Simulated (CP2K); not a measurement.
# F2 (fluorine): PM6

Aim: the vertical ionisation energy of F2 (fluorine) at PM6, from 2 runs. 

The calculation is run with CP2K 2026.2.

7 further runs of the same task are left out: 5 that didn't finish, 2 set aside as unsound or not needed.

**Experimental background.**

The values below, for gaseous F₂ in its electronic ground state, are compiled in reference works and serve as a guide rather than as fine tests. The bond dissociation energy is given as 37.8 kcal/mol at 298 K [1], 156 kJ/mol [3] and 1.66 eV [2]. The last exceeds the usual zero-kelvin value of 1.60 eV by about the zero-point energy. A static calculation without spin–orbit coupling gives a well deeper than the zero-kelvin dissociation energy by about 0.09 eV: some 0.06 eV is zero-point energy, and 0.03 eV comes from the spin–orbit lowering of the two separated atoms. The dissociation enthalpy at 298 K lies about 0.04 eV above the zero-kelvin value.

The equilibrium bond length is 1.4119 Å from Raman spectroscopy [4], also listed as 1.41 Å [2]. An old value of 1.435 Å [5] is too long. The rotational constant, 0.89 cm⁻¹ [9], agrees with the shorter distance; the longer one would give about 0.86 cm⁻¹.

For the stretching vibration, the harmonic constant is 916.6 cm⁻¹ [2], and this is the number to set beside a harmonic calculation. An older value of 892 cm⁻¹ [8] lies near the observed fundamental, which anharmonicity places some 20 cm⁻¹ below the harmonic constant.

The first ionisation energy is 15.686 eV [2] or, rounded, 15.7 eV [6]; an old value of 15.83 eV [7] is high against the usual 15.7 eV. The electron affinity is 2.96 eV [10], an older value slightly below the usual 3.0–3.1 eV. It is to be compared with a calculation in which the anion is relaxed to its own, much longer bond length. The polarizability volume is 1.3 Å³ [11], a rounded older value.

Sources

[1] a printed reference work, on bond dissociation energies of gaseous molecules
[2] a printed reference work, on atomic polarizabilities and spectroscopic constants of diatomic molecules
[3] a printed reference work, on preparation and properties of halogen fluorides
[4] a printed reference work, on bond lengths and angles of gas-phase inorganic molecules
[5] a printed reference work, on semiempirical orbital calculations compared with observed diatomic molecules
[6] a printed reference work, on Hartree-Fock wave functions of diatomic molecules
[7] a printed reference work, on ionisation energies of atoms and small molecules
[8] a printed reference work, on real-space finite-difference calculations of diatomic molecules
[9] a printed reference work, on rotational energy levels and spectroscopy of linear molecules
[10] a printed reference work, on molecular dipole moments, polarizabilities and electron affinities
[11] a printed reference work, on intermolecular forces, dipole moments and molecular polarizabilities

The runs below aren't set against these values.

## Step 1: The molecule

F2: 2 atoms, total charge 0, spin state singlet. SMILES: `FF`. Geometry: relaxed at PBE0-D4/def2-TZVP.

Bond lengths: F1–F2 1.376 Å.

## Step 2: The energy at PM6

molecule.xyz

```xyz
2

F     -0.583900     0.212400    -0.295000
F      0.583900    -0.212400     0.295000
```

job.inp

```
&GLOBAL
  PROJECT job
  RUN_TYPE ENERGY
  PRINT_LEVEL MEDIUM
&END GLOBAL

&FORCE_EVAL
  METHOD QUICKSTEP
  &DFT
    # Quickstep
    &QS
      METHOD PM6
      EPS_DEFAULT 1.0E-10
      &SE
        &COULOMB
          CUTOFF [angstrom] 50
          RC_RANGE [angstrom] 0
        &END COULOMB
        &EXCHANGE
          CUTOFF [angstrom] 50
          RC_RANGE [angstrom] 0
        &END EXCHANGE
      &END SE
    &END QS
    &POISSON
      PERIODIC NONE
      POISSON_SOLVER ANALYTIC
    &END POISSON
    &SCF
      SCF_GUESS ATOMIC
      EPS_SCF 1.0E-07
      MAX_SCF 100
      ADDED_MOS 4
      &DIAGONALIZATION
        ALGORITHM STANDARD
      &END DIAGONALIZATION
      &MIXING
        METHOD DIRECT_P_MIXING
        ALPHA 0.4
      &END MIXING
    &END SCF
    # extra output
    &PRINT
      &MOMENTS
        PERIODIC F
        REFERENCE COM
        MAX_MOMENT 1
      &END MOMENTS
      &MO ON
        ENERGIES T
        OCCUPATION_NUMBERS T
        NDIGITS 6
        &EACH
          QS_SCF 0
        &END EACH
        ADD_LAST NUMERIC
      &END MO
      &HIRSHFELD OFF
      &END HIRSHFELD
    &END PRINT
  &END DFT
  # structure
  &SUBSYS
    # box in angstrom
    &CELL
      ABC 11.2 10.4 10.6
      PERIODIC NONE
    &END CELL
    &TOPOLOGY
      COORD_FILE_NAME molecule.xyz
      COORD_FILE_FORMAT XYZ
      &CENTER_COORDINATES
      &END CENTER_COORDINATES
    &END TOPOLOGY
  &END SUBSYS
&END FORCE_EVAL
```

The run is started by

```sh
$ OMP_NUM_THREADS=1 cp2k.psmp -i job.inp > job.out 2>&1
```

Log:

```text
CP2K| version string:                                       CP2K version 2026.2
[...]
 GLOBAL| Method name                                                        CP2K
[...]
 GLOBAL| Run type                                                         ENERGY
[...]
 *** WARNING in qs_environment.F:2210 :: More added MOs requested than     ***
 *** available. The full set of unoccupied MOs will be used. Use           ***
 *** 'ADDED_MOS -1' to always use all available MOs and to get rid of this ***
[...]
                             - Atoms:                                          2
[...]
                             - Spherical basis functions:                      8
[...]
 Number of electrons:                                                         14
[...]
     1 P_Mix/Diag. 0.40E+00    0.0     0.71933433       -33.3242995855 -3.33E+01
[...]
    11 DIIS/Diag.  0.27E-10    0.0     1.4369E-11       -34.4668921245 -1.26E-10
  *** SCF run converged in    11 steps ***
  Core-core repulsion energy [eV]:                            399.09067049508923
  Core Hamiltonian energy [eV]:                             -1556.84048922640977
  Two-electron integral energy [eV]:                          439.71597357774561
  Electronic energy [eV]:                                   -1336.98250243753705
  Total energy [eV]:                                         -937.89183194244765
  Atomic reference energy [eV]:                               937.95346372836241
  Heat of formation [kcal/mol]:                                 1.42126285965854
[...]
 SE_DIPOLE| Moment [Debye]          0.00000000      -0.00000000       0.00000000
 SE_DIPOLE| Derivative [a.u.]       0.00000000       0.00000000       0.00000000
 ENERGY| Total FORCE_EVAL ( QS ) energy [hartree]            -34.466892124505918
[...]
```

Wall time 0.26 s (1 thread of Arm Neoverse V1, shared host).

## Step 3: The doublet cation, same level

molecule.xyz is that of step 2.

mol.inp

```
&GLOBAL
  PROJECT_NAME mol
  RUN_TYPE ENERGY
  PRINT_LEVEL MEDIUM
&END GLOBAL

&FORCE_EVAL
  METHOD QS
  &DFT
    CHARGE 1
    MULTIPLICITY 2
    UKS T
    ! Quickstep
    &QS
      METHOD PM6
      EPS_DEFAULT 1.0E-10
      &SE
        &COULOMB
          CUTOFF [angstrom] 50
          RC_RANGE [angstrom] 0
        &END COULOMB
        &EXCHANGE
          CUTOFF [angstrom] 50
          RC_RANGE [angstrom] 0
        &END EXCHANGE
      &END SE
    &END QS
    &POISSON
      PERIODIC NONE
      POISSON_SOLVER ANALYTIC
    &END POISSON
    &SCF
      SCF_GUESS ATOMIC
      EPS_SCF 1.0E-07
      MAX_SCF 100
      ADDED_MOS 4
      &DIAGONALIZATION
        ALGORITHM STANDARD
      &END DIAGONALIZATION
      &MIXING
        METHOD DIRECT_P_MIXING
        ALPHA 0.4
      &END MIXING
    &END SCF
    ! extra output
    &PRINT
      &MOMENTS
        PERIODIC F
        REFERENCE COM
        MAX_MOMENT 1
      &END MOMENTS
      &MO ON
        ENERGIES T
        OCCUPATION_NUMBERS T
        NDIGITS 6
        &EACH
          QS_SCF 0
        &END EACH
        ADD_LAST NUMERIC
      &END MO
      &HIRSHFELD OFF
      &END HIRSHFELD
    &END PRINT
  &END DFT
  ! structure
  &SUBSYS
    ! vacuum box
    &CELL
      ABC [angstrom] 11.2 10.4 10.6
      PERIODIC NONE
    &END CELL
    &TOPOLOGY
      COORD_FILE_NAME molecule.xyz
      COORD_FILE_FORMAT XYZ
      &CENTER_COORDINATES
      &END CENTER_COORDINATES
    &END TOPOLOGY
  &END SUBSYS
&END FORCE_EVAL
```

The run is started by

```sh
$ OMP_NUM_THREADS=1 cp2k.psmp -i mol.inp -o mol.out
```

Log:

```text
CP2K| version string:                                       CP2K version 2026.2
[...]
 GLOBAL| Method name                                                        CP2K
[...]
 GLOBAL| Run type                                                         ENERGY
[...]
 *** WARNING in qs_environment.F:2191 :: More ADDED_MOs requested for beta ***
 *** spin than available.                                                  ***
 *** WARNING in qs_environment.F:2210 :: More added MOs requested than     ***
 *** available. The full set of unoccupied MOs will be used. Use           ***
 *** 'ADDED_MOS -1' to always use all available MOs and to get rid of this ***
[...]
                             - Atoms:                                          2
[...]
                             - Spherical basis functions:                      8
[...]
 Number of electrons:                                                          7
[...]
     1 P_Mix/Diag. 0.40E+00    0.0     0.35999636       -32.3427543971 -3.23E+01
[...]
    10 DIIS/Diag.  0.31E-09    0.0     2.4883E-10       -33.8763354607 -2.89E-09
  *** SCF run converged in    10 steps ***
  Core-core repulsion energy [eV]:                            399.09067049508923
  Core Hamiltonian energy [eV]:                             -1459.04244680335592
  Two-electron integral energy [eV]:                          276.25961686762508
  Electronic energy [eV]:                                   -1320.91263836954340
  Total energy [eV]:                                         -921.82196787445400
  Atomic reference energy [eV]:                               937.95346372836241
  Heat of formation [kcal/mol]:                               372.00116121271861
[...]
 SE_DIPOLE| Moment [Debye]          0.00000000      -0.00000000       0.00000000
 SE_DIPOLE| Derivative [a.u.]       0.00000000       0.00000000       0.00000000
 ENERGY| Total FORCE_EVAL ( QS ) energy [hartree]            -33.876335460695458
[...]
```

Wall time 0.26 s (1 thread of Arm Neoverse V1, shared host).

## Step 4: What came out

At PM6:

| quantity | value |
| --- | --- |
| singlet F2: total energy | -34.46689 Eh |
| singlet F2: dipole moment | 0.00 D |
| singlet F2: HOMO energy | -16.08 eV |
| singlet F2: LUMO energy | -0.01 eV |
| singlet F2: HOMO–LUMO gap | 16.07 eV |
| singlet F2: heat of formation | 1.4 kcal/mol |
| doublet cation: total energy | -33.87634 Eh |
| doublet cation: HOMO energy (highest over α and β) | -24.15 eV |
| doublet cation: LUMO energy (lowest over α and β) | -16.06 eV |
| doublet cation: heat of formation | 372.0 kcal/mol |
| vertical ionisation energy (to the doublet cation) | 16.070 eV |

What this shows: Removing an electron at fixed nuclei costs 16.07 eV (371 kcal/mol).
